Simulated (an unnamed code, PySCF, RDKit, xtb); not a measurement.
# OCS: from the formula to a structure

Only the formula OCS is given. Aim: find the structure of lowest free energy at 298.15 K, then its properties.

The funnel: GFN2-xTB relaxations, single points with a density functional, relaxations at r2SCAN-D4/def2-SVP, harmonic vibrations, and a last energy at a higher level. All values are calculated.

3 further runs of the same task are left out: 3 set aside as unsound or not needed.

## Step 1: Candidates

A program enumerates the bonding patterns with one Lewis structure each (two rings at most, one unusual centre or charged pair), with their diastereomers. O–O, O–halogen and N–halogen bonds and N–N–N chains are not drawn. That gives 1 candidate.

```
label  SMILES     spin
 c347   O=C=S  singlet
```

Candidates are built by distance geometry, with a force field where one applies, in up to four conformers (letters a to d). 2 starts with atoms placed at random are added, to find patterns that the rules miss.

## Step 2: Cheap relaxation of all starts

All 3 starts are relaxed the same way. One of them, c347a (enumerated, embedded by distance geometry and MMFF94), in full:

start.xyz

```xyz
3
c347a
C      0.671016     0.213538    -0.858659
O     -0.176408     0.537523    -1.627161
S      1.998642    -0.277507     0.256124
```

Run with:

```sh
$ xtb start.xyz --gfn 2 --opt
```

The log of the run, cut to the lines that bear on the results:

```text
* xtb version 6.7.1
[...]
          :  # basis functions                  18          :
[...]
          :  # electrons                        16          :
[...]
          :  Hamiltonian                  GFN2-xTB          :
[...]
          :  net charge                          0          :
          :  unpaired electrons                  0          :
[...]
   *** convergence criteria satisfied after 12 iterations ***
[...]
   *** GEOMETRY OPTIMIZATION CONVERGED AFTER 7 ITERATIONS ***
[...]
   *** convergence criteria satisfied after 3 iterations ***
[...]
         ::                     SUMMARY                     ::
         :::::::::::::::::::::::::::::::::::::::::::::::::::::
         :: total energy              -9.453291279084 Eh    ::
         :: gradient norm              0.000781644997 Eh/a0 ::
         :: HOMO-LUMO gap              4.631025244337 eV    ::
         ::.................................................::
         :: SCC energy                -9.558323886581 Eh    ::
         :: -> isotropic ES            0.014905287770 Eh    ::
         :: -> anisotropic ES          0.001508932598 Eh    ::
         :: -> anisotropic XC          0.001237239858 Eh    ::
         :: -> dispersion             -0.001181007934 Eh    ::
         :: repulsion energy           0.105032607498 Eh    ::
         :: add. restraining           0.000000000000 Eh    ::
         :: total charge              -0.000000000000 e     ::
         :::::::::::::::::::::::::::::::::::::::::::::::::::::
[...]
         8        2.0000           -0.4480910             -12.1932 (HOMO)
         9                         -0.2779040              -7.5622 (LUMO)
[...]
     #   Z          covCN         q      C6AA      α(0)
     1   6          1.832     0.289    24.601     8.013
     2   8          0.863    -0.194    17.973     5.684
     3  16          0.984    -0.094   143.069    20.231
[...]
     #   Z sym  total        # sym  WBO       # sym  WBO       # sym  WBO
 ---------------------------------------------------------------------------
     1   6      3.940 --     2      2.018     3      1.922
     2   8      2.440 --     1      2.018     3      0.422
     3  16      2.344 --     1      1.922     2      0.422
 ---------------------------------------------------------------------------
[...]
molecular dipole:
                 x           y           z       tot (Debye)
 q only:        0.108      -0.041       0.094
   full:        0.074      -0.028       0.066       0.262
molecular quadrupole (traceless):
[...]
          | TOTAL ENERGY               -9.453291279084 Eh   |
          | GRADIENT NORM               0.000781644997 Eh/α |
          | HOMO-LUMO GAP               4.631025244337 eV   |
           -------------------------------------------------
[...]
```

## Step 3: Distinct minima at GFN2-xTB

3 of the 3 relaxations converged; 1 ended on a minimum already found. 2 distinct structures remain:

| label | start | SMILES after | spin | energy (kcal/mol) |
| --- | --- | --- | --- | --- |
| c347a | drawn | O=C=S | singlet | 0.0 |
| c514 | random | [C-]1=[S+]O1 | singlet | 85.9 |

## Step 4: Second filter: single points

A choice of the minima (the low ones first, few conformers of a pattern, up to a cap) and the lowest that fell apart get a single point at r2SCAN-D4/def2-SVP on the tight-binding geometry, and one at HF/STO-3G for comparison. The lowest singlets are also tried as triplets at the same geometry (label ending in t). The first, c347a:

input.yaml

```yaml
crystal:
  periodic: [false, false, false]
  atoms:
    - {symbol: C, position_ang: [0.737063, 0.192831, -0.823284]}
    - {symbol: O, position_ang: [-0.101990, 0.507366, -1.550467]}
    - {symbol: S, position_ang: [1.858177, -0.226643, 0.144055]}
basis:
  gaussian: {orbitals: def2-SVP}
hamiltonian: {xc: {name: r2SCAN}, dispersion: d4}
scf: {lower_state_search: off}
```

Run with:

```sh
$ dft run input.yaml --threads 1 --pin off --max-ram 2610MiB --events-out events.jsonl --progress --plain --runs-dir runs
```

The log of the run, cut to the lines that bear on the results:

```text
Warning: RAYON_NUM_THREADS=1 ignored (pool sized by the plan → 1); use --threads N
Functional definition: r2SCAN
  name "r2SCAN"
[...]
506 factors; their error is unknown
[...]
mean field -13911.77419441 eV, -511.2482719055 hartree, gradient 2.9e-7 eV, S^2 0.000000; 0 other end points of the search recorded, 0 dependent functions left out
reference -13911.77419836 eV, -511.2482720504 hartree; 15, 15 occupied and 31, 31 virtual orbitals, 506 factors
Total energy: -13911.78437033 eV, -511.2486458635 hartree
Checks for a lower state left out: stability, starts, cluster_reference, orbital_swaps, neighbouring_geometries, increment
```

It took 0.72 s on 1 thread of Arm Neoverse V2, shared host.

Relative energies in kcal/mol, each column from its lowest structure that stays in one piece:

```
 label        SMILES     spin  GFN2-xTB  HF/STO-3G  r2SCAN-D4/def2-SVP
 c347a         O=C=S  singlet       0.0        0.0                 0.0
  c514  [C-]1=[S+]O1  singlet      85.9       80.5               105.3
c347at         O=C=S  triplet         –          –               123.1
 c514t  [C-]1=[S+]O1  triplet         –          –               159.0
```

## Step 5: Relaxing the best candidates

3 candidates are relaxed at r2SCAN-D4/def2-SVP (chosen among the lowest in one piece, with other spins of them). The first, c347a:

input.yaml, as its differences from that of step 4:

```diff
@@ -7,4 +7,10 @@
 basis:
-  gaussian: {orbitals: def2-SVP}
-hamiltonian: {xc: {name: r2SCAN}, dispersion: d4}
-scf: {lower_state_search: off}
+  gaussian:
+    orbitals: def2-SVP
+hamiltonian:
+  xc: {name: r2SCAN}
+  dispersion: d4
+scf:
+  lower_state_search: off
+relax:
+  f_tol: 0.003
```

Run with:

```sh
$ dft run input.yaml --threads 1 --pin off --max-ram 2610MiB --events-out events.jsonl --progress --plain --runs-dir runs
```

The log of the run, cut to the lines that bear on the results:

```text
Warning: RAYON_NUM_THREADS=1 ignored (pool sized by the plan → 1); use --threads N
[...]
Functional definition: r2SCAN
  name "r2SCAN"
[...]
506 factors; their error is unknown
[...]
mean field -13911.77419441 eV, -511.2482719054 hartree, gradient 3.1e-7 eV, S^2 0.000000; 0 other end points of the search recorded, 0 dependent functions left out
[...]
reference -13911.77419836 eV, -511.2482720503 hartree; 15, 15 occupied and 31, 31 virtual orbitals, 506 factors
relax step   1: F+E_penalty+E_count = -13911.78436639 eV  Δ(F+E_penalty+E_count) = +0.000e0 eV  max|allowed force component| = 1.092e0 eV/Å  Δτ_max = 0.0000 Å  (15 SCF iters, accepted)
[...]
relax step   4: F+E_penalty+E_count = -13911.80920528 eV  Δ(F+E_penalty+E_count) = -6.101e-5 eV  max|allowed force component| = 8.275e-3 eV/Å  Δτ_max = 0.0007 Å  (15 SCF iters, accepted)
[...]
relax step   5: F+E_penalty+E_count = -13911.80920768 eV  Δ(F+E_penalty+E_count) = -2.403e-6 eV  max|allowed force component| = 6.576e-4 eV/Å  Δτ_max = 0.0005 Å  (14 SCF iters, accepted)
Total energy: -13911.80921164 eV, -511.2495587650 hartree
Atom 0 at     0.733423     0.194414    -0.827619 Å, force     0.000658    -0.000173     0.000173 eV/Å
Atom 1 at    -0.113281     0.511467    -1.559544 Å, force    -0.000573     0.000173    -0.000269 eV/Å
Atom 2 at     1.873107    -0.232327     0.157467 Å, force    -0.000084     0.000000     0.000096 eV/Å
Dipole moment:     0.087266    -0.032678     0.075441 e Å
Checks for a lower state left out: stability, starts, cluster_reference, orbital_swaps, neighbouring_geometries, increment
```

It took 4.2 s on 1 thread of Arm Neoverse V2, shared host.

Energy change by step (eV): 0.0000, -0.0209, -0.0248, -0.0248, -0.0248.

After the run. Bond lengths: C1–O2 1.163 Å, C1–S3 1.566 Å. Angles: O2–C1–S3 180.0°.

## Step 6: Ranking at r2SCAN-D4/def2-SVP

| label | spin | r2SCAN-D4/def2-SVP (kcal/mol) | r2SCAN-D4/def2-SVP, relaxed (kcal/mol) | time |
| --- | --- | --- | --- | --- |
| c347a | singlet | 0.0 | 0.0 | 4.2 s |
| c347at | triplet | 123.1 | 74.6 | 3.1 min |
| c514 | singlet | 105.3 | 101.4 | 6.3 s |

c347a: Bond lengths: C1–O2 1.163 Å, C1–S3 1.566 Å. Angles: O2–C1–S3 180.0°.

c347at: Bond lengths: C1–O2 1.188 Å, C1–S3 1.761 Å. Angles: O2–C1–S3 122.8°.

c514: Bond lengths: C1–O2 1.222 Å, C1–S3 1.833 Å. Angles: O2–C1–S3 76.0°. A long bond or contact: O2–S3 1.941 Å.

## Step 7: Harmonic analysis of the finalists

The lowest few in one piece go on as finalists. Harmonic vibrations at r2SCAN-D4/def2-SVP test each finalist and give the zero-point energy and the thermal terms. The first, c347a:

input.yaml

```yaml
crystal:
  periodic: [false, false, false]
  atoms:
    - {symbol: C, position_ang: [0.000000, 0.000000, -0.134147]}
    - {symbol: O, position_ang: [0.000000, 0.000000, -1.297395]}
    - {symbol: S, position_ang: [0.000000, 0.000000, 1.431542]}
basis:
  gaussian:
    orbitals: def2-SVP
total_charge: 0
hamiltonian:
  xc: {name: r2SCAN}
  dispersion: d4
scf:
  lower_state_search: off
phonons: {}
```

Run with:

```sh
$ dft run input.yaml --threads 1 --pin off --max-ram 2610MiB --events-out events.jsonl --progress --plain --runs-dir runs
```

The log of the run, cut to the lines that bear on the results:

```text
Warning: RAYON_NUM_THREADS=1 ignored (pool sized by the plan → 1); use --threads N
Functional definition: r2SCAN
  name "r2SCAN"
[...]
506 factors; their error is unknown
[...]
mean field -13911.79904746 eV, -511.2491852380 hartree, gradient 1.1e-6 eV, S^2 0.000000; 0 other end points of the search recorded, 0 dependent functions left out
[...]
reference -13911.79905142 eV, -511.2491853835 hartree; 15, 15 occupied and 31, 31 virtual orbitals, 506 factors
[...]
506 factors; their error is unknown
mean field -13911.79901919 eV, -511.2491841991 hartree, gradient 8.3e-7 eV, S^2 0.000000; 0 other end points of the search recorded, 0 dependent functions left out
[...]
reference -13911.79902315 eV, -511.2491843446 hartree; 15, 15 occupied and 31, 31 virtual orbitals, 506 factors
[...]
506 factors; their error is unknown
[...]
reference -13911.79889581 eV, -511.2491796649 hartree; 15, 15 occupied and 31, 31 virtual orbitals, 506 factors
[...]
506 factors; their error is unknown
mean field -13911.79888851 eV, -511.2491793969 hartree, gradient 8.4e-7 eV, S^2 0.000000; 0 other end points of the search recorded, 0 dependent functions left out
[...]
reference -13911.79889247 eV, -511.2491795424 hartree; 15, 15 occupied and 31, 31 virtual orbitals, 506 factors
Total energy: -13911.80921165 eV, -511.2495587652 hartree
Atom 0 at     0.000000     0.000000    -0.134147 Å, force     0.000000    -0.000000     0.000508 eV/Å
Atom 1 at     0.000000     0.000000    -1.297395 Å, force    -0.000000     0.000000    -0.000513 eV/Å
Atom 2 at     0.000000     0.000000     1.431542 Å, force     0.000000     0.000000     0.000004 eV/Å
Dipole moment:     0.000000    -0.000000     0.119896 e Å
Vibrations: 519.02 519.02 900.95 2159.45 cm⁻¹, zero-point energy 0.254071 eV
Checks for a lower state left out: stability, starts, cluster_reference, orbital_swaps, neighbouring_geometries, increment
```

Run time: 14 s. Hardware: 1 thread of Arm Neoverse V2, shared host.

## Step 8: Thermal terms of the finalists

At 298.15 K and 1 atm, ideal gas, rigid rotor and harmonic oscillator:

```
 label         SMILES     spin  point group  lowest mode (cm⁻¹)  zero-point (kcal/mol)  G − E (kcal/mol)
 c347a          O=C=S  singlet          C∞v                 519                    5.9              -8.3
c347at    [O][C][S] ‡  triplet           Cs                 371                    4.0             -12.2
  c514  [C]1[O][S]1 ‡  singlet           Cs                 377                    3.7             -12.0
```

‡ marks the bonded skeleton alone, with all bonds drawn single: no Lewis structure was assigned that passes a check against the bond lengths.

## Step 9: The final energy

Single points at CCSD(T)/def2-TZVPP on the refined geometries decide the order.

c347a, CCSD(T)/def2-TZVPP:

input.yaml, as its differences from that of step 7:

```diff
@@ -7,10 +7,3 @@
 basis:
-  gaussian:
-    orbitals: def2-SVP
-total_charge: 0
-hamiltonian:
-  xc: {name: r2SCAN}
-  dispersion: d4
-scf:
-  lower_state_search: off
-phonons: {}
+  gaussian: {orbitals: def2-TZVPP}
+correlation: {method: ccsd_t, frozen_orbitals: {C: 1, O: 1, S: 5}}
```

Run with:

```sh
$ dft run input.yaml --threads 1 --pin off --max-ram 2610MiB --events-out events.jsonl --progress --plain --runs-dir runs
```

The log of the run, cut to the lines that bear on the results:

```text
Warning: RAYON_NUM_THREADS=1 ignored (pool sized by the plan → 1); use --threads N
Functional definition: HF
  name "HF"
[...]
647 factors; integrals over basis functions are off by at most 1.3e-3 eV
[...]
mean field -13887.02110864 eV, -510.3386127816 hartree, gradient 2.0e-6 eV, S^2 0.000000; 0 other end points of the search recorded, 0 dependent functions left out
7 core orbitals not correlated: weight in the atoms' cores, before any rotation towards them, 1.000 or more for the frozen orbitals, at most 0.000 for the correlated occupied ones
reference -13887.02110864 eV, -510.3386127816 hartree; 8, 8 occupied and 89, 89 virtual orbitals, 647 factors
second order -14.84746803 eV of doubles, -0.00000000 eV of singles
cycle   1  -14.31577571 eV  change    5.3e-1 eV  update   1.3e-1
[...]
cycle  10  -14.92811828 eV  change    6.0e-6 eV  update   9.4e-6
perturbative correction -0.85478848 eV, -0.0314128974 hartree
Total energy: -13902.80401541 eV, -510.9186239071 hartree
```

It took 3 s on 1 thread of Arm Neoverse V2, shared host.

## Step 10: c347at at CCSD(T)/def2-TZVPP

input.yaml

```yaml
crystal:
  periodic: [false, false, false]
  atoms:
    - {symbol: C, position_ang: [0.387073, 0.214081, -0.521270]}
    - {symbol: O, position_ang: [0.073272, 0.484591, -1.635053]}
    - {symbol: S, position_ang: [2.032904, -0.225117, -0.073374]}
basis:
  gaussian:
    orbitals: def2-TZVPP
magnetization:
  spin_polarized: true
  initial_magnetization: 2
correlation:
  method: ccsd_t
  frozen_orbitals: {C: 1, O: 1, S: 5}
scf:
  omitted_lower_state_checks: [cluster_reference]
```

Run with:

```sh
$ dft run input.yaml --threads 1 --pin off --max-ram 2610MiB --events-out events.jsonl --progress --plain --runs-dir runs
```

The log of the run, cut to the lines that bear on the results:

```text
Warning: RAYON_NUM_THREADS=1 ignored (pool sized by the plan → 1); use --threads N
Functional definition: HF
  name "HF"
[...]
649 factors; integrals over basis functions are off by at most 9.0e-4 eV
[...]
mean field -13884.59156707 eV, -510.2493287755 hartree, gradient 1.9e-6 eV, S^2 2.030782; 7 other end points of the search recorded, 0 dependent functions left out
7 core orbitals not correlated: weight in the atoms' cores, before any rotation towards them, 1.000 or more for the frozen orbitals, at most 0.000 for the correlated occupied ones
reference -13884.59156707 eV, -510.2493287755 hartree; 9, 7 occupied and 88, 90 virtual orbitals, 649 factors
second order -13.61970005 eV of doubles, -0.00000000 eV of singles
cycle   1  -13.55535047 eV  change    6.4e-2 eV  update   1.2e-1
[...]
cycle  13  -14.16084348 eV  change   -1.5e-5 eV  update   7.3e-6
perturbative correction -0.73259280 eV, -0.0269222889 hartree
Total energy: -13899.48500335 eV, -510.7966524637 hartree
Checks for a lower state left out: cluster_reference
```

Run time: 14 s. Hardware: 1 thread of Arm Neoverse V2, shared host; peak memory 0.54 GiB.

For c514 the log finds that unrestricted Hartree-Fock orbitals lie lower, a sign to watch the closed-shell reference there.

## Step 11: Free energies and the winner

Energies in kcal/mol from c347a; G adds the thermal terms to the CCSD(T)/def2-TZVPP energy. The columns left of the relaxed level are at the tight-binding geometries.

```csv
label,SMILES,spin,r2SCAN-D4/def2-SVP,"r2SCAN-D4/def2-SVP, relaxed",HF/def2-TZVPP,MP2/def2-TZVPP,CCSD(T)/def2-TZVPP,G,share at equilibrium,T1
c347a,O=C=S,singlet,0.0,0.0,0.0,0.0,0.0,0.0,100.0 %,0.019
c347at,[O][C][S] ‡,triplet,123.1,74.6,56.0,84.3,76.5,72.6,< 0.1 %,0.023
c514,[C]1[O][S]1 ‡,singlet,105.3,101.4,99.7,100.3,92.7,89.0,< 0.1 %,0.025
```

‡ marks the bonded skeleton alone, with all bonds drawn single: no Lewis structure was assigned that passes a check against the bond lengths.

Lowest found: c347a, `O=C=S`, a singlet of point group C∞v. Bond lengths: C1–O2 1.163 Å, C1–S3 1.566 Å. Angles: O2–C1–S3 180.0°.

```xyz
3

C     0.0000    0.0000   -0.1341
O     0.0000    0.0000   -1.2974
S     0.0000    0.0000    1.4315
```

## Step 12: Density, orbitals and dipole (PBE0/def2-TZVPD)

input.yaml

```yaml
crystal:
  periodic: [false, false, false]
  atoms:
    - {symbol: C, position_ang: [0.000000, 0.000000, -0.134147]}
    - {symbol: O, position_ang: [0.000000, 0.000000, -1.297395]}
    - {symbol: S, position_ang: [0.000000, 0.000000, 1.431542]}
basis:
  gaussian:
    orbitals: def2-TZVPD
hamiltonian:
  xc: {name: PBE0}
output:
  forces: true
  orbitals: {seedname: orbitals}
```

Run with:

```sh
$ dft run input.yaml --threads 1 --pin off --max-ram 2610MiB --events-out events.jsonl --progress --plain --runs-dir runs
```

The log of the run, cut to the lines that bear on the results:

```text
Warning: RAYON_NUM_THREADS=1 ignored (pool sized by the plan → 1); use --threads N
Functional definition: PBE0
  name "PBE0"
[...]
673 factors; their error is unknown
[...]
mean field -13914.21006498 eV, -511.3377884978 hartree, gradient 1.7e-5 eV, S^2 0.000000; 0 other end points of the search recorded, 0 dependent functions left out
[...]
reference -13914.21010207 eV, -511.3377898608 hartree; 15, 15 occupied and 108, 108 virtual orbitals, 673 factors
Total energy: -13914.21010207 eV, -511.3377898608 hartree
Atom 0 at     0.000000     0.000000    -0.134147 Å, force    -0.000000    -0.000000    -0.714168 eV/Å
Atom 1 at     0.000000     0.000000    -1.297395 Å, force     0.000000     0.000000     1.170725 eV/Å
Atom 2 at     0.000000     0.000000     1.431542 Å, force    -0.000000     0.000000    -0.456557 eV/Å
Dipole moment:     0.000000     0.000000     0.165917 e Å
```

Run time: 2.3 s. Hardware: 1 thread of Arm Neoverse V2, shared host.

## Step 13: Frequencies after a tight-binding relaxation (GFN2-xTB)

start.xyz

```xyz
3
c347a
C      0.000000     0.000000    -0.134147
O      0.000000     0.000000    -1.297395
S      0.000000     0.000000     1.431542
```

Run with:

```sh
$ xtb start.xyz --gfn 2 --ohess tight
```

The log of the run, cut to the lines that bear on the results:

```text
* xtb version 6.7.1
[...]
          :  # basis functions                  18          :
[...]
          :  # electrons                        16          :
[...]
          :  Hamiltonian                  GFN2-xTB          :
[...]
          :  net charge                          0          :
          :  unpaired electrons                  0          :
[...]
   *** convergence criteria satisfied after 11 iterations ***
[...]
   *** GEOMETRY OPTIMIZATION CONVERGED AFTER 5 ITERATIONS ***
[...]
   *** convergence criteria satisfied after 3 iterations ***
[...]
         ::                     SUMMARY                     ::
         :::::::::::::::::::::::::::::::::::::::::::::::::::::
         :: total energy              -9.453291722285 Eh    ::
         :: gradient norm              0.000109195050 Eh/a0 ::
         :: HOMO-LUMO gap              4.633500564701 eV    ::
         ::.................................................::
         :: SCC energy                -9.558438857794 Eh    ::
         :: -> isotropic ES            0.014913692014 Eh    ::
         :: -> anisotropic ES          0.001508953888 Eh    ::
         :: -> anisotropic XC          0.001234951561 Eh    ::
         :: -> dispersion             -0.001181061694 Eh    ::
         :: repulsion energy           0.105147135509 Eh    ::
         :: add. restraining           0.000000000000 Eh    ::
         :: total charge              -0.000000000000 e     ::
         :::::::::::::::::::::::::::::::::::::::::::::::::::::
[...]
         8        2.0000           -0.4481431             -12.1946 (HOMO)
         9                         -0.2778652              -7.5611 (LUMO)
[...]
     #   Z          covCN         q      C6AA      α(0)
     1   6          1.832     0.289    24.600     8.013
     2   8          0.863    -0.195    17.977     5.685
     3  16          0.984    -0.094   143.061    20.230
[...]
molecular dipole:
                 x           y           z       tot (Debye)
 q only:        0.000       0.000       0.150
   full:        0.000       0.000       0.104       0.264
molecular quadrupole (traceless):
[...]
          | TOTAL ENERGY               -9.453291722285 Eh   |
          | TOTAL ENTHALPY             -9.440248972333 Eh   |
          | TOTAL FREE ENERGY          -9.466736099942 Eh   |
          | GRADIENT NORM               0.000108586424 Eh/α |
[...]
```

(Part 1 of 2 ends here.)
